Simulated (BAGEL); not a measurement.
# CH3Br (bromomethane) at 3 levels

Aim: a comparison of 3 runs (HF/3-21G, HF/def2-SVP, B3LYP/6-311G**) of CH3Br (bromomethane). 

The calculation is run with BAGEL 1.2.2.

5 further runs of the same task are left out: 3 that didn't finish, 2 set aside as unsound or not needed.

**Experimental background.**

Bromomethane is a symmetric top of C₃ᵥ symmetry, in which a polar single bond along the threefold axis joins a methyl group to bromine. The values below are compiled ones from reference works, and serve as a guide rather than as a fine test of a calculation.

The length of the C–Br bond is given as 1.939 Å from spectroscopy [6], as 1.936 Å in an older literature value [7] and as 193 pm [5]. The rotational constant B, perpendicular to the axis, is 9568.19 MHz [12]; the ground-state B₀ of 0.319160 cm⁻¹ [1] is the same result in other units. Its size fits the isotopologue with ⁷⁹Br, whose mass is the one to use in a comparison.

The polarity of the bond shows in the gas-phase dipole moment, listed as 1.82 D [2], 1.822 D [3] and 1.81 D [4]. The mean polarisability is 5.51 × 10⁻²⁴ cm³, an older value [17].

Infrared spectroscopy of the gas gives all six fundamentals. The C–Br stretch ν₃ lies at 611 cm⁻¹, the methyl rock ν₆ at 953.8 cm⁻¹, and the symmetric and degenerate methyl deformations ν₂ and ν₅ at 1305.1 and 1443.1 cm⁻¹ [1]. The symmetric and degenerate C–H stretches, ν₁ and ν₄, are at 2972 and 3056.3 cm⁻¹ [1]. These are observed, anharmonic frequencies: harmonic ones would be higher, by roughly 4 % for the C–H stretches and by only 1 or 2 % for the C–Br stretch.

Breaking the C–Br bond to give CH₃ and Br takes 294 kJ/mol [5]. A static well depth computed without spin-orbit coupling should be larger, for two reasons. The molecule loses roughly 17 kJ/mol of zero-point energy on dissociation, and spin-orbit coupling lowers the free bromine atom by roughly 15 kJ/mol.

The standard enthalpy of formation of the gas is −35.5 kJ/mol in one reference work [10] and −35.4 kJ/mol in another [11]. An older compilation has −8.4 kcal/mol at 298 K, or about −35 kJ/mol, and −4.72 kcal/mol at 0 K [9]. The two temperatures thus differ by 3.7 kcal/mol, and a computed value has to be matched to the right one. By convention the standard state of bromine at 298 K is the liquid, not gaseous Br₂.

The lone pairs on bromine govern the remaining energies. The first ionisation potential is 10.54 eV, a literature value quoted in a reference work [16], and the proton affinity is 664.2 kJ/mol [8]. In the ultraviolet, the A–X absorption is a continuum with its maximum at 49000 cm⁻¹ [1]; this is the top of a broad band, not an adiabatic excitation energy.

Methyl proton shifts of 2.69 ppm [13], 2.7 ppm [14] and, relative to tetramethylsilane, 2.68 ppm [15] are also tabulated. They are probably solution values, and so are doubtful as data for the free molecule.

Sources

[1] a printed reference work, on electronic states and constants of methyl halide molecules
[2] a printed reference work, on dipole moments of bonds and organic groups
[3] a printed reference work, on permittivity and dipole moments of gases
[4] a printed reference work, on selected electric dipole moments of small molecules
[5] a printed reference work, on naming, properties and preparation of alkyl halides
[6] a printed reference work, on bond lengths and angles of small carbon compounds
[7] a printed reference work, on hydrolysis kinetics and structure of acyl halides
[8] a printed reference work, on gas-phase proton affinities of small molecules
[9] a printed reference work, on thermochemical properties of small carbon compounds
[10] a printed reference work, on standard thermodynamic properties of carbon compounds
[11] a printed reference work, on standard thermodynamic properties of chemical substances
[12] a printed reference work, on rotational energy levels of symmetric rotor molecules
[13] a printed reference work, on organic acidities, proton shifts and infrared bands
[14] a printed reference work, on proton NMR shifts, units and azeotrope tables
[15] a printed reference work, on proton NMR chemical shifts and substituent effects
[16] a printed reference work, on ion-molecule reactions of neopentane with additives
[17] a printed reference work, on dielectric and polar properties of organic molecules

This is context; the session makes no direct comparison.

## 1. The structure to begin with

CH3Br has 5 atoms, charge 0, and is taken as a singlet. SMILES: `CBr`. The shape is that of a PBE0-D4/def2-TZVP optimisation.

Bond lengths: C1–Br2 1.933 Å, C1–H3 1.086 Å, C1–H4 1.086 Å, C1–H5 1.086 Å. Angles: Br2–C1–H3 108.0°, Br2–C1–H4 108.0°, Br2–C1–H5 108.0°, H3–C1–H4 110.9°, H3–C1–H5 110.9°, H4–C1–H5 110.9°.

## 2. A single-point energy at HF/3-21G (run 1)

The input, input.json:

```json
{ "bagel": [

{
  "title": "molecule",
  "basis": "3-21g",
  "df_basis": "qzvpp-jkfit",
  "angstrom": false,
  "geometry": [
    { "atom": "C", "xyz": [ -0.20087789,  0.23357015,  0.16705179 ] },
    { "atom": "Br", "xyz": [  1.89180482, -2.20039710, -1.57451981 ] },
    { "atom": "H", "xyz": [  0.97604354,  1.84002633,  0.66386079 ] },
    { "atom": "H", "xyz": [ -0.95676834, -0.66915202,  1.84815215 ] },
    { "atom": "H", "xyz": [ -1.71020214,  0.79595264, -1.10454492 ] }
  ]
},
{
  "title": "hf",
  "df": false
},
{
  "title": "print",
  "file": "orbitals.molden",
  "orbitals": true
}

]}
```

Launch:

```sh
$ BAGEL_NUM_THREADS=1 BAGEL input.json > input.out
```

Standard output:

```text
* using 1 threads per process

  ===============================================================
  ===============================================================

  *** Geometry ***

  { "atom" : "C", "xyz" : [     -0.200878,      0.233570,      0.167052 ] },
  { "atom" : "Br", "xyz" : [      1.891805,     -2.200397,     -1.574520 ] },
  { "atom" : "H", "xyz" : [      0.976044,      1.840026,      0.663861 ] },
  { "atom" : "H", "xyz" : [     -0.956768,     -0.669152,      1.848152 ] },
  { "atom" : "H", "xyz" : [     -1.710202,      0.795953,     -1.104545 ] },

  Number of auxiliary basis functions:      395

  Since a DF basis is specified, we compute 2- and 3-index integrals:
    o Being stored without compression. Storage requirement is 0.004 GB

  Number of basis functions:       37
  Number of electrons      :       44

    * METHOD: MOLECULE                             0.09

  *** RHF ***

  === Nuclear Repulsion ===
    89.4597432189

      * DIIS with orbital gradients will be used.

  === RHF iteration (3-21g) ===
      0      -2597.45988187          0.03565885           0.04
      1      -2599.30327720          0.01971477           0.04
      2      -2599.43525483          0.00520497           0.04
      3      -2599.44156297          0.00161375           0.04
      4      -2599.44211830          0.00045919           0.04
      5      -2599.44218945          0.00008624           0.04
      6      -2599.44219212          0.00001263           0.04
      7      -2599.44219222          0.00000302           0.04
      8      -2599.44219223          0.00000072           0.04
      9      -2599.44219223          0.00000011           0.04
     10      -2599.44219223          0.00000001           0.04
     11      -2599.44219223          0.00000000           0.04
    * SCF iteration converged.

    * Permanent dipole moment:
           (    0.447719,    -0.520732,    -0.372608) a.u.

    * METHOD: HF                                   0.61

    * METHOD: PRINT                                0.00

  ===============================================================
```

Wall time 1 s (1 thread of Intel Xeon Platinum 8488C (Sapphire Rapids), shared host); peak memory 0.23 GiB.

## 3. The energy at HF/def2-SVP (run 2)

The input, hf.json:

```json
{ "bagel" : [

{
  "title" : "molecule",
  "basis" : "svp",
  "df_basis" : "qzvpp-jkfit",
  "angstrom" : false,
  "geometry" : [
    { "atom" : "C", "xyz" : [    -0.20087789,     0.23357015,     0.16705179 ] },
    { "atom" : "Br", "xyz" : [     1.89180482,    -2.20039710,    -1.57451981 ] },
    { "atom" : "H", "xyz" : [     0.97604354,     1.84002633,     0.66386079 ] },
    { "atom" : "H", "xyz" : [    -0.95676834,    -0.66915202,     1.84815215 ] },
    { "atom" : "H", "xyz" : [    -1.71020214,     0.79595264,    -1.10454492 ] }
  ]
},

{ "title" : "hf", "df" : false },

{ "title" : "print", "file" : "orbitals.molden", "orbitals" : true }

]}
```

Launch:

```sh
$ BAGEL_NUM_THREADS=1 BAGEL hf.json > hf.out
```

Standard output:

```text
* using 1 threads per process

  ===============================================================
  ===============================================================

  *** Geometry ***

  { "atom" : "C", "xyz" : [     -0.200878,      0.233570,      0.167052 ] },
  { "atom" : "Br", "xyz" : [      1.891805,     -2.200397,     -1.574520 ] },
  { "atom" : "H", "xyz" : [      0.976044,      1.840026,      0.663861 ] },
  { "atom" : "H", "xyz" : [     -0.956768,     -0.669152,      1.848152 ] },
  { "atom" : "H", "xyz" : [     -1.710202,      0.795953,     -1.104545 ] },

  Number of auxiliary basis functions:      395

  Since a DF basis is specified, we compute 2- and 3-index integrals:
    o Being stored without compression. Storage requirement is 0.012 GB

  Number of basis functions:       61
  Number of electrons      :       44

    * METHOD: MOLECULE                             0.12

  *** RHF ***

  === Nuclear Repulsion ===
    89.4597432189

      * DIIS with orbital gradients will be used.

  === RHF iteration (svp) ===
      0      -2606.49773513          0.04612999           0.24
      1      -2610.68990395          0.05732324           0.25
      2      -2611.52516171          0.01897757           0.24
      3      -2611.67067825          0.00473188           0.24
      4      -2611.68260425          0.00155788           0.24
      5      -2611.68357280          0.00045297           0.24
      6      -2611.68374630          0.00008248           0.22
      7      -2611.68375117          0.00002301           0.24
      8      -2611.68375139          0.00000498           0.22
      9      -2611.68375141          0.00000106           0.21
     10      -2611.68375141          0.00000033           0.21
     11      -2611.68375141          0.00000013           0.20
     12      -2611.68375141          0.00000004           0.21
     13      -2611.68375141          0.00000002           0.20
     14      -2611.68375141          0.00000000           0.20
    * SCF iteration converged.

    * Permanent dipole moment:
           (    0.468188,    -0.544542,    -0.389645) a.u.

    * METHOD: HF                                   3.63

    * METHOD: PRINT                                0.01

  ===============================================================
```

Wall time 4.2 s (1 thread of Intel Xeon Platinum 8488C (Sapphire Rapids), shared host); peak memory 0.079 GiB.

## 4. A single-point energy at B3LYP/6-311G(d,p) (density fitting with qzvpp-jkfit) (run 3)

The input, calc.json:

```json
{ "bagel": [

{
  "title": "molecule",
  "basis": "6-311gss.json",
  "df_basis": "qzvpp-jkfit",
  "angstrom": true,
  "geometry": [
    { "atom": "C", "xyz": [      -0.106300,       0.123600,       0.088400 ] },
    { "atom": "Br", "xyz": [       1.001100,      -1.164400,      -0.833200 ] },
    { "atom": "H", "xyz": [       0.516500,       0.973700,       0.351300 ] },
    { "atom": "H", "xyz": [      -0.506300,      -0.354100,       0.978000 ] },
    { "atom": "H", "xyz": [      -0.905000,       0.421200,      -0.584500 ] }
  ]
},

{
  "title": "ks",
  "xc_func": "b3lyp"
},

{
  "title": "print",
  "file": "orbitals.molden",
  "orbitals": true
}

]}
```

The basis set 6-311G** is read from a file made from the Basis Set Exchange's data (not shown).

Launch:

```sh
$ BAGEL_NUM_THREADS=1 BAGEL calc.json > calc.out
```

Standard output:

```text
* using 1 threads per process

  ===============================================================
  ===============================================================

  *** Geometry ***

  { "atom" : "C", "xyz" : [     -0.200878,      0.233570,      0.167052 ] },
  { "atom" : "Br", "xyz" : [      1.891805,     -2.200397,     -1.574520 ] },
  { "atom" : "H", "xyz" : [      0.976044,      1.840026,      0.663861 ] },
  { "atom" : "H", "xyz" : [     -0.956768,     -0.669152,      1.848152 ] },
  { "atom" : "H", "xyz" : [     -1.710202,      0.795953,     -1.104545 ] },

  Number of auxiliary basis functions:      395

  Since a DF basis is specified, we compute 2- and 3-index integrals:
    o Being stored without compression. Storage requirement is 0.020 GB

  Number of basis functions:       80
  Number of electrons      :       44

    * METHOD: MOLECULE                             0.14

  *** Kohn-Sham DFT ***

    * Removing 7209 points whose weight is below 1.00e-10
    * Grid points: 67321

  === Nuclear Repulsion ===
    89.4597432138

       - DIIS with orbital gradients will be used.

  === KS iteration (b3lyp / 6-311gss.json) ===
      0      -2393.94728575          0.81307095           0.25
      1      -2173.42043522          0.48249721           0.27
      2      -2442.52690937          0.28412691           0.28
      3      -2604.15094074          0.25090064           0.24
      4      -2613.84612675          0.02360653           0.26
      5      -2613.83092424          0.03366644           0.26
      6      -2614.05107004          0.01088507           0.29
      7      -2614.07171911          0.00252936           0.27
      8      -2614.07319905          0.00030436           0.31
      9      -2614.07322305          0.00005068           0.26
     10      -2614.07322392          0.00000965           0.24
     11      -2614.07322395          0.00000180           0.25
     12      -2614.07322396          0.00000046           0.26
     13      -2614.07322396          0.00000007           0.24
     14      -2614.07322396          0.00000002           0.23
     15      -2614.07322396          0.00000001           0.24
    * SCF iteration converged.

    * Permanent dipole moment:
           (    0.430685,    -0.500921,    -0.358419) a.u.

    * METHOD: KS                                   4.41

    * METHOD: PRINT                                0.01

  ===============================================================
```

Run time: 5.1 s. Hardware: 1 thread of Intel Xeon Platinum 8488C (Sapphire Rapids), shared host; peak memory 0.28 GiB.

## 5. All runs side by side

```
run                                              level  integral approximation   energy (Eh)  dipole moment (D)  HOMO energy (eV)  LUMO energy (eV)  wall time
  1                                           HF/3-21G                    none  -2599.442192               1.99            -10.61              4.78        1 s
  2                                        HF/def2-SVP                    none  -2611.683751               2.08            -10.83              4.08      4.2 s
  3  B3LYP/6-311G** (density fitting with qzvpp-jkfit)             qzvpp-jkfit  -2614.073224               1.91             -7.65             -0.23      5.1 s
```

## 6. Outcome

```
            quantity           value
 run 3: total energy  -2614.07322 Eh
run 3: dipole moment          1.91 D
  run 3: HOMO energy        -7.65 eV
  run 3: LUMO energy        -0.23 eV
run 3: HOMO–LUMO gap         7.42 eV
```

What this shows: The dipole moment (its size) runs from 1.91 D (B3LYP/6-311G**) to 2.08 D (HF/def2-SVP). The two ends differ in method and basis. The HOMO–LUMO gap runs from 7.42 eV (B3LYP/6-311G**) to 15.38 eV (HF/3-21G). All runs together took 10 s, the longest 5.1 s.
